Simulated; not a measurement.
# AsO radical: geometry and frequencies at several levels

Wanted for AsO radical: geometry and frequencies at several levels. Spin multiplicity 2.

Method: the levels named in each step.

**Experimental background.**

From a printed reference work, data compilation, for the gas of AsO: rotational constant 0.4855 cm⁻¹.

How close the calculation comes is told below.

## 1. The structure to begin with

Bond lengths: O1–As2 1.581 Å.

Structure file:

```xyz
2

O     0.0000    0.0000    0.0000
As    0.0000    0.0000    1.5810
```

## 2. A rough first relaxation, PBE-D4/def2-SVP

This run stands in another session on the same molecule. It ended at:

```xyz
2

O     0.0000    0.0000   -0.0338
As    0.0000    0.0000    1.6148
```

## 3. Relaxation, PBE0-D4/def2-TZVPP

This run stands in another session on the same molecule. It ended at:

```xyz
2

O     0.0000    0.0000   -0.0171
As    0.0000    0.0000    1.5981
```

## 4. Frequencies, PBE0-D4/def2-TZVPP

The input, input.yaml:

```yaml
crystal:
  periodic: [false, false, false]
  atoms:
    - { symbol: O, position_ang: [0.0, 0.0, -0.01706114] }
    - { symbol: As, position_ang: [0.0, 0.0, 1.59805114] }
magnetization:
  spin_polarized: true
  initial_magnetization: 1
basis:
  gaussian: { orbitals: def2-TZVPP }
hamiltonian:
  xc: pbe0
  dispersion: d4
phonons: {}
```

On the command line:

```
$ dft run input.yaml --threads 2 --pin off --max-ram 5120MiB --backend cpu --events-out ev --progress --plain --runs-dir out
```

Standard output, shortened:

```text
Warning: RAYON_NUM_THREADS=2 ignored (pool sized by the plan → 2); use --threads N
[...]
Functional definition: PBE0
[...]
574 factors; their error is unknown
[...]
mean field -62878.21803569 eV, -2310.7318924247 hartree, gradient 2.2e-5 eV, S^2 0.754660; 0 other end points of the search recorded, 0 dependent functions left out
[...]
reference -62878.21805308 eV, -2310.7318930638 hartree; 21, 20 occupied and 58, 59 virtual orbitals, 574 factors
[...]
574 factors; their error is unknown
mean field -62878.21803569 eV, -2310.7318924248 hartree, gradient 2.9e-6 eV, S^2 0.754660; 0 other end points of the search recorded, 0 dependent functions left out
[...]
reference -62878.21805308 eV, -2310.7318930639 hartree; 21, 20 occupied and 58, 59 virtual orbitals, 574 factors
[...]
574 factors; their error is unknown
[...]
mean field -62878.21803569 eV, -2310.7318924248 hartree, gradient 2.9e-6 eV, S^2 0.754660; 0 other end points of the search recorded, 0 dependent functions left out
[...]
reference -62878.21805308 eV, -2310.7318930639 hartree; 21, 20 occupied and 58, 59 virtual orbitals, 574 factors
[...]
574 factors; their error is unknown
mean field -62878.21803569 eV, -2310.7318924248 hartree, gradient 2.9e-6 eV, S^2 0.754660; 0 other end points of the search recorded, 0 dependent functions left out
[...]
reference -62878.21805308 eV, -2310.7318930639 hartree; 21, 20 occupied and 58, 59 virtual orbitals, 574 factors
[...]
574 factors; their error is unknown
[...]
reference -62878.21805308 eV, -2310.7318930639 hartree; 21, 20 occupied and 58, 59 virtual orbitals, 574 factors
[...]
574 factors; their error is unknown
mean field -62878.21803569 eV, -2310.7318924248 hartree, gradient 2.9e-6 eV, S^2 0.754660; 0 other end points of the search recorded, 0 dependent functions left out
[...]
reference -62878.21805308 eV, -2310.7318930639 hartree; 21, 20 occupied and 58, 59 virtual orbitals, 574 factors
[...]
574 factors; their error is unknown
[...]
mean field -62878.21803569 eV, -2310.7318924248 hartree, gradient 2.9e-6 eV, S^2 0.754660; 0 other end points of the search recorded, 0 dependent functions left out
[...]
reference -62878.21805308 eV, -2310.7318930639 hartree; 21, 20 occupied and 58, 59 virtual orbitals, 574 factors
[...]
574 factors; their error is unknown
mean field -62878.21787639 eV, -2310.7318865706 hartree, gradient 3.0e-6 eV, S^2 0.754673; 0 other end points of the search recorded, 0 dependent functions left out
[...]
reference -62878.21789379 eV, -2310.7318872098 hartree; 21, 20 occupied and 58, 59 virtual orbitals, 574 factors
[...]
574 factors; their error is unknown
mean field -62878.21787077 eV, -2310.7318863638 hartree, gradient 2.9e-6 eV, S^2 0.754648; 0 other end points of the search recorded, 0 dependent functions left out
[...]
reference -62878.21788816 eV, -2310.7318870029 hartree; 21, 20 occupied and 58, 59 virtual orbitals, 574 factors
Total energy: -62878.23587249 eV, -2310.7325479149 hartree
Atom 0 at     0.000000     0.000000    -0.017061 Å, force    -0.000000    -0.000000     0.000006 eV/Å
Atom 1 at     0.000000     0.000000     1.598051 Å, force     0.000000    -0.000000    -0.000006 eV/Å
Dipole moment:     0.000000     0.000000     0.549925 e Å
Vibrations: 1034.42 cm⁻¹, zero-point energy 0.064126 eV
```

It took 15 s on 2 threads of Intel Xeon Platinum 8259CL at 2.50GHz (Skylake/Cascade Lake), shared host; peak memory 0.17 GiB.

Harmonic frequencies (cm⁻¹; negative: imaginary): 1034.

## 5. Relaxation, PBE-D4/def2-TZVPP

Edit input.yaml of step 4 so:

```diff
@@ -11,4 +11,6 @@
 hamiltonian:
-  xc: pbe0
+  xc: pbe
   dispersion: d4
-phonons: {}
+relax:
+  f_tol: 0.002
+  max_steps: 150
```

On the command line:

```
$ dft run input.yaml --threads 2 --pin off --max-ram 5120MiB --backend cpu --events-out ev --progress --plain --runs-dir out
```

Standard output, shortened:

```text
Warning: RAYON_NUM_THREADS=2 ignored (pool sized by the plan → 2); use --threads N
[...]
Functional definition: PBE
[...]
524 factors; their error is unknown
[...]
mean field -62876.87285561 eV, -2310.6824579687 hartree, gradient 5.1e-5 eV, S^2 0.752333; 1 other end points of the search recorded, 0 dependent functions left out
[...]
reference -62876.87287866 eV, -2310.6824588155 hartree; 21, 20 occupied and 58, 59 virtual orbitals, 524 factors
relax step   1: F+E_penalty+E_count = -62876.89453952 eV  Δ(F+E_penalty+E_count) = +0.000e0 eV  max|allowed force component| = 1.321e0 eV/Å  Δτ_max = 0.0000 Å  (53 SCF iters, accepted)
[...]
relax step   4: F+E_penalty+E_count = -62876.91226232 eV  Δ(F+E_penalty+E_count) = +1.029e-5 eV  max|allowed force component| = 3.898e-2 eV/Å  Δτ_max = 0.0007 Å  (25 SCF iters, rejected (line search))
[...]
relax step   5: F+E_penalty+E_count = -62876.91227953 eV  Δ(F+E_penalty+E_count) = -6.925e-6 eV  max|allowed force component| = 2.796e-5 eV/Å  Δτ_max = 0.0003 Å  (23 SCF iters, accepted)
524 factors; their error is unknown
[...]
mean field -62876.89062582 eV, -2310.6831110118 hartree, gradient 4.0e-5 eV, S^2 0.752381; 2 other end points of the search recorded, 0 dependent functions left out
[...]
reference -62876.89064889 eV, -2310.6831118594 hartree; 21, 20 occupied and 58, 59 virtual orbitals, 524 factors
Total energy: -62876.91230260 eV, -2310.6839076186 hartree
Atom 0 at     0.000000    -0.000000    -0.030848 Å, force    -0.000000    -0.000000    -0.000028 eV/Å
Atom 1 at    -0.000000     0.000000     1.611838 Å, force     0.000000     0.000000     0.000028 eV/Å
Dipole moment:     0.000000    -0.000000     0.509827 e Å
```

Run time: 8.8 s. Hardware: 2 threads of Intel Xeon Platinum 8259CL at 2.50GHz (Skylake/Cascade Lake), shared host; peak memory 0.14 GiB.

The steps of the relaxation:

| step | energy from step 1 (eV) | largest force component (eV/Å) |
| --- | --- | --- |
| 1 | 0.0000 | 1.3205 |
| 2 | -0.0148 | 0.5249 |
| 3 | -0.0177 | 0.0248 |
| 4 | -0.0177 | 0.0390 |
| 5 | -0.0177 | 0.0000 |

Step 1 is the start. Step 4 was tried and not accepted.

Before: Bond lengths: O1–As2 1.615 Å.

After: Bond lengths: O1–As2 1.643 Å.

## 6. Frequencies, PBE-D4/def2-TZVPP

The input, input.yaml:

```yaml
crystal:
  periodic: [false, false, false]
  atoms:
    - { symbol: O, position_ang: [0.0, 0.0, -0.03084826] }
    - { symbol: As, position_ang: [0.0, 0.0, 1.61183826] }
magnetization:
  spin_polarized: true
  initial_magnetization: 1
basis:
  gaussian: { orbitals: def2-TZVPP }
hamiltonian:
  xc: pbe
  dispersion: d4
phonons: {}
```

On the command line:

```
$ dft run input.yaml --threads 2 --pin off --max-ram 5120MiB --backend cpu --events-out ev --progress --plain --runs-dir out
```

Standard output, shortened:

```text
Warning: RAYON_NUM_THREADS=2 ignored (pool sized by the plan → 2); use --threads N
[...]
[... 1 set-up line as earlier in the session ...]
[...]
524 factors; their error is unknown
[...]
mean field -62876.89062582 eV, -2310.6831110118 hartree, gradient 5.0e-5 eV, S^2 0.752381; 1 other end points of the search recorded, 0 dependent functions left out
[...]
reference -62876.89064889 eV, -2310.6831118594 hartree; 21, 20 occupied and 58, 59 virtual orbitals, 524 factors
[...]
524 factors; their error is unknown
[...]
mean field -62876.89062583 eV, -2310.6831110119 hartree, gradient 1.1e-6 eV, S^2 0.752381; 0 other end points of the search recorded, 0 dependent functions left out
[...]
reference -62876.89064889 eV, -2310.6831118595 hartree; 21, 20 occupied and 58, 59 virtual orbitals, 524 factors
[...]
524 factors; their error is unknown
[...]
reference -62876.89064889 eV, -2310.6831118595 hartree; 21, 20 occupied and 58, 59 virtual orbitals, 524 factors
[...]
524 factors; their error is unknown
mean field -62876.89049086 eV, -2310.6831060519 hartree, gradient 1.3e-6 eV, S^2 0.752386; 0 other end points of the search recorded, 0 dependent functions left out
[...]
reference -62876.89051392 eV, -2310.6831068995 hartree; 21, 20 occupied and 58, 59 virtual orbitals, 524 factors
[...]
524 factors; their error is unknown
mean field -62876.89048396 eV, -2310.6831057984 hartree, gradient 1.2e-6 eV, S^2 0.752376; 0 other end points of the search recorded, 0 dependent functions left out
[...]
reference -62876.89050702 eV, -2310.6831066459 hartree; 21, 20 occupied and 58, 59 virtual orbitals, 524 factors
Total energy: -62876.91230260 eV, -2310.6839076186 hartree
Atom 0 at     0.000000     0.000000    -0.030848 Å, force    -0.000000    -0.000000    -0.000026 eV/Å
Atom 1 at     0.000000     0.000000     1.611838 Å, force     0.000000     0.000000     0.000026 eV/Å
Dipole moment:     0.000000    -0.000000     0.509827 e Å
Vibrations: 955.77 cm⁻¹, zero-point energy 0.059250 eV
```

Run time: 13 s. Hardware: 2 threads of Intel Xeon Platinum 8259CL at 2.50GHz (Skylake/Cascade Lake), shared host; peak memory 0.14 GiB.

Harmonic frequencies (cm⁻¹; negative: imaginary): 956.

## 7. Relaxation, r2SCAN-D4/def2-TZVPP

The input, input.yaml:

```yaml
crystal:
  periodic: [false, false, false]
  atoms:
    - { symbol: O, position_ang: [0.0, 0.0, -0.01706114] }
    - { symbol: As, position_ang: [0.0, 0.0, 1.59805114] }
magnetization:
  spin_polarized: true
  initial_magnetization: 1
basis:
  gaussian: { orbitals: def2-TZVPP }
hamiltonian:
  xc: r2scan
  dispersion: d4
relax:
  f_tol: 0.002
  max_steps: 150
```

On the command line:

```
$ dft run input.yaml --threads 2 --pin off --max-ram 5120MiB --backend cpu --events-out ev --progress --plain --runs-dir out
```

Standard output, shortened:

```text
Warning: RAYON_NUM_THREADS=2 ignored (pool sized by the plan → 2); use --threads N
[...]
Functional definition: r2SCAN
[...]
524 factors; their error is unknown
[...]
mean field -62886.63605917 eV, -2311.0412490815 hartree, gradient 2.5e-5 eV, S^2 0.755135; 1 other end points of the search recorded, 0 dependent functions left out
[...]
reference -62886.63606595 eV, -2311.0412493308 hartree; 21, 20 occupied and 58, 59 virtual orbitals, 524 factors
relax step   1: F+E_penalty+E_count = -62886.64040373 eV  Δ(F+E_penalty+E_count) = +0.000e0 eV  max|allowed force component| = 4.340e-1 eV/Å  Δτ_max = 0.0000 Å  (65 SCF iters, accepted)
[...]
relax step   3: F+E_penalty+E_count = -62886.64226559 eV  Δ(F+E_penalty+E_count) = -2.779e-4 eV  max|allowed force component| = 2.513e-3 eV/Å  Δτ_max = 0.0017 Å  (43 SCF iters, accepted)
[...]
relax step   4: F+E_penalty+E_count = -62886.64226566 eV  Δ(F+E_penalty+E_count) = -6.342e-8 eV  max|allowed force component| = 3.050e-4 eV/Å  Δτ_max = 0.0000 Å  (26 SCF iters, accepted)
524 factors; their error is unknown
[...]
mean field -62886.63792262 eV, -2311.0413175620 hartree, gradient 1.3e-5 eV, S^2 0.755146; 2 other end points of the search recorded, 0 dependent functions left out
[...]
reference -62886.63792940 eV, -2311.0413178113 hartree; 21, 20 occupied and 58, 59 virtual orbitals, 524 factors
Total energy: -62886.64227244 eV, -2311.0414774150 hartree
Atom 0 at     0.000000     0.000000    -0.021389 Å, force     0.000000     0.000000     0.000305 eV/Å
Atom 1 at    -0.000000    -0.000000     1.602379 Å, force    -0.000000    -0.000000    -0.000305 eV/Å
Dipole moment:     0.000000     0.000000     0.513414 e Å
```

Run time: 15 s. Hardware: 2 threads of Intel Xeon Platinum 8259CL at 2.50GHz (Skylake/Cascade Lake), shared host; peak memory 0.17 GiB.

The steps of the relaxation:

```csv
step,E - E(step 1) (eV),largest force component (eV/Å)
1,0.0000,0.4340
2,-0.0016,0.1660
3,-0.0019,0.0025
4,-0.0019,0.0003
```

Step 1 is the start.

Before: Bond lengths: O1–As2 1.615 Å.

After: Bond lengths: O1–As2 1.624 Å.

## 8. Frequencies, r2SCAN-D4/def2-TZVPP

The input, input.yaml:

```yaml
crystal:
  periodic: [false, false, false]
  atoms:
    - { symbol: O, position_ang: [0.0, 0.0, -0.02138938] }
    - { symbol: As, position_ang: [0.0, 0.0, 1.60237938] }
magnetization:
  spin_polarized: true
  initial_magnetization: 1
basis:
  gaussian: { orbitals: def2-TZVPP }
hamiltonian:
  xc: r2scan
  dispersion: d4
phonons: {}
```

On the command line:

```
$ dft run input.yaml --threads 2 --pin off --max-ram 5120MiB --backend cpu --events-out ev --progress --plain --runs-dir out
```

Standard output, shortened:

```text
Warning: RAYON_NUM_THREADS=2 ignored (pool sized by the plan → 2); use --threads N
[...]
[... 1 set-up line as earlier in the session ...]
[...]
524 factors; their error is unknown
[...]
mean field -62886.63792262 eV, -2311.0413175620 hartree, gradient 2.8e-5 eV, S^2 0.755146; 1 other end points of the search recorded, 0 dependent functions left out
[...]
reference -62886.63792940 eV, -2311.0413178113 hartree; 21, 20 occupied and 58, 59 virtual orbitals, 524 factors
[...]
524 factors; their error is unknown
[...]
mean field -62886.63792262 eV, -2311.0413175620 hartree, gradient 7.9e-7 eV, S^2 0.755146; 0 other end points of the search recorded, 0 dependent functions left out
[...]
reference -62886.63792940 eV, -2311.0413178113 hartree; 21, 20 occupied and 58, 59 virtual orbitals, 524 factors
[...]
524 factors; their error is unknown
[...]
reference -62886.63792940 eV, -2311.0413178113 hartree; 21, 20 occupied and 58, 59 virtual orbitals, 524 factors
[...]
524 factors; their error is unknown
mean field -62886.63777000 eV, -2311.0413119533 hartree, gradient 2.4e-6 eV, S^2 0.755150; 0 other end points of the search recorded, 0 dependent functions left out
[...]
reference -62886.63777678 eV, -2311.0413122026 hartree; 21, 20 occupied and 58, 59 virtual orbitals, 524 factors
[...]
524 factors; their error is unknown
mean field -62886.63776921 eV, -2311.0413119244 hartree, gradient 2.3e-6 eV, S^2 0.755143; 0 other end points of the search recorded, 0 dependent functions left out
[...]
reference -62886.63777599 eV, -2311.0413121737 hartree; 21, 20 occupied and 58, 59 virtual orbitals, 524 factors
Total energy: -62886.64227244 eV, -2311.0414774150 hartree
Atom 0 at     0.000000     0.000000    -0.021389 Å, force     0.000000     0.000000     0.000301 eV/Å
Atom 1 at     0.000000     0.000000     1.602379 Å, force    -0.000000    -0.000000    -0.000301 eV/Å
Dipole moment:     0.000000     0.000000     0.513414 e Å
Vibrations: 1004.97 cm⁻¹, zero-point energy 0.062300 eV
```

Wall time 23 s (2 threads of Intel Xeon Platinum 8259CL at 2.50GHz (Skylake/Cascade Lake), shared host); peak memory 0.16 GiB.

Harmonic frequencies (cm⁻¹; negative: imaginary): 1005.

## 9. Relaxation, B3LYP-D4/def2-TZVPP

The input, input.yaml:

```yaml
crystal:
  periodic: [false, false, false]
  atoms:
    - { symbol: O, position_ang: [0.0, 0.0, -0.01706114] }
    - { symbol: As, position_ang: [0.0, 0.0, 1.59805114] }
magnetization:
  spin_polarized: true
  initial_magnetization: 1
basis:
  gaussian: { orbitals: def2-TZVPP }
hamiltonian:
  xc: { name: B3LYP }
  dispersion: d4
relax:
  f_tol: 0.002
  max_steps: 150
```

On the command line:

```
$ dft run input.yaml --threads 2 --pin off --max-ram 5120MiB --backend cpu --events-out ev --progress --plain --runs-dir out
```

Standard output, shortened:

```text
Warning: RAYON_NUM_THREADS=2 ignored (pool sized by the plan → 2); use --threads N
[...]
Functional definition: B3LYP
[...]
567 factors; their error is unknown
[...]
mean field -62889.02426501 eV, -2311.1290140275 hartree, gradient 7.4e-5 eV, S^2 0.753312; 1 other end points of the search recorded, 0 dependent functions left out
[...]
reference -62889.02442908 eV, -2311.1290200568 hartree; 21, 20 occupied and 58, 59 virtual orbitals, 567 factors
relax step   1: F+E_penalty+E_count = -62889.06038703 eV  Δ(F+E_penalty+E_count) = +0.000e0 eV  max|allowed force component| = 5.555e-1 eV/Å  Δτ_max = 0.0000 Å  (58 SCF iters, accepted)
[...]
relax step   4: F+E_penalty+E_count = -62889.06342425 eV  Δ(F+E_penalty+E_count) = -9.355e-8 eV  max|allowed force component| = 2.731e-3 eV/Å  Δτ_max = 0.0001 Å  (39 SCF iters, accepted)
[...]
relax step   5: F+E_penalty+E_count = -62889.06342433 eV  Δ(F+E_penalty+E_count) = -7.639e-8 eV  max|allowed force component| = 3.900e-8 eV/Å  Δτ_max = 0.0000 Å  (39 SCF iters, accepted)
567 factors; their error is unknown
[...]
mean field -62889.02732173 eV, -2311.1291263597 hartree, gradient 2.4e-5 eV, S^2 0.753330; 2 other end points of the search recorded, 0 dependent functions left out
[...]
reference -62889.02748602 eV, -2311.1291323972 hartree; 21, 20 occupied and 58, 59 virtual orbitals, 567 factors
Total energy: -62889.06358862 eV, -2311.1304591433 hartree
Atom 0 at     0.000000    -0.000000    -0.022586 Å, force    -0.000000    -0.000000    -0.000000 eV/Å
Atom 1 at    -0.000000     0.000000     1.603576 Å, force     0.000000     0.000000     0.000000 eV/Å
Dipole moment:    -0.000000    -0.000000     0.561073 e Å
```

Run time: 15 s. Hardware: 2 threads of Intel Xeon Platinum 8259CL at 2.50GHz (Skylake/Cascade Lake), shared host; peak memory 0.17 GiB.

Relaxation path:

| step | E - E(step 1) (eV) | largest force component (eV/Å) |
| --- | --- | --- |
| 1 | 0.0000 | 0.5555 |
| 2 | -0.0026 | 0.2109 |
| 3 | -0.0030 | 0.0041 |
| 4 | -0.0030 | 0.0027 |
| 5 | -0.0030 | 0.0000 |

Step 1 is the start.

Before: Bond lengths: O1–As2 1.615 Å.

After: Bond lengths: O1–As2 1.626 Å.

## 10. Frequencies, B3LYP-D4/def2-TZVPP

The input, input.yaml:

```yaml
crystal:
  periodic: [false, false, false]
  atoms:
    - { symbol: O, position_ang: [0.0, 0.0, -0.02258563] }
    - { symbol: As, position_ang: [0.0, 0.0, 1.60357563] }
magnetization:
  spin_polarized: true
  initial_magnetization: 1
basis:
  gaussian: { orbitals: def2-TZVPP }
hamiltonian:
  xc: { name: B3LYP }
  dispersion: d4
phonons: {}
```

On the command line:

```
$ dft run input.yaml --threads 2 --pin off --max-ram 5120MiB --backend cpu --events-out ev --progress --plain --runs-dir out
```

Standard output, shortened:

```text
Warning: RAYON_NUM_THREADS=2 ignored (pool sized by the plan → 2); use --threads N
[...]
[... 1 set-up line as earlier in the session ...]
[...]
567 factors; their error is unknown
[...]
mean field -62889.02732173 eV, -2311.1291263597 hartree, gradient 7.7e-5 eV, S^2 0.753330; 1 other end points of the search recorded, 0 dependent functions left out
[...]
reference -62889.02748602 eV, -2311.1291323972 hartree; 21, 20 occupied and 58, 59 virtual orbitals, 567 factors
[...]
567 factors; their error is unknown
[...]
mean field -62889.02732173 eV, -2311.1291263598 hartree, gradient 1.3e-6 eV, S^2 0.753330; 0 other end points of the search recorded, 0 dependent functions left out
[...]
reference -62889.02748602 eV, -2311.1291323973 hartree; 21, 20 occupied and 58, 59 virtual orbitals, 567 factors
[...]
567 factors; their error is unknown
[...]
reference -62889.02748602 eV, -2311.1291323973 hartree; 21, 20 occupied and 58, 59 virtual orbitals, 567 factors
[...]
567 factors; their error is unknown
mean field -62889.02717455 eV, -2311.1291209510 hartree, gradient 1.3e-6 eV, S^2 0.753334; 0 other end points of the search recorded, 0 dependent functions left out
[...]
reference -62889.02733889 eV, -2311.1291269904 hartree; 21, 20 occupied and 58, 59 virtual orbitals, 567 factors
[...]
567 factors; their error is unknown
mean field -62889.02716431 eV, -2311.1291205747 hartree, gradient 1.3e-6 eV, S^2 0.753326; 0 other end points of the search recorded, 0 dependent functions left out
[...]
reference -62889.02732855 eV, -2311.1291266104 hartree; 21, 20 occupied and 58, 59 virtual orbitals, 567 factors
Total energy: -62889.06358862 eV, -2311.1304591433 hartree
Atom 0 at     0.000000     0.000000    -0.022586 Å, force     0.000000    -0.000000    -0.000002 eV/Å
Atom 1 at     0.000000     0.000000     1.603576 Å, force     0.000000     0.000000     0.000002 eV/Å
Dipole moment:    -0.000000     0.000000     0.561072 e Å
Vibrations: 1002.62 cm⁻¹, zero-point energy 0.062154 eV
```

It took 22 s on 2 threads of Intel Xeon Platinum 8259CL at 2.50GHz (Skylake/Cascade Lake), shared host; peak memory 0.17 GiB.

Harmonic frequencies (cm⁻¹; negative: imaginary): 1003.

[end of part 1 of 2]
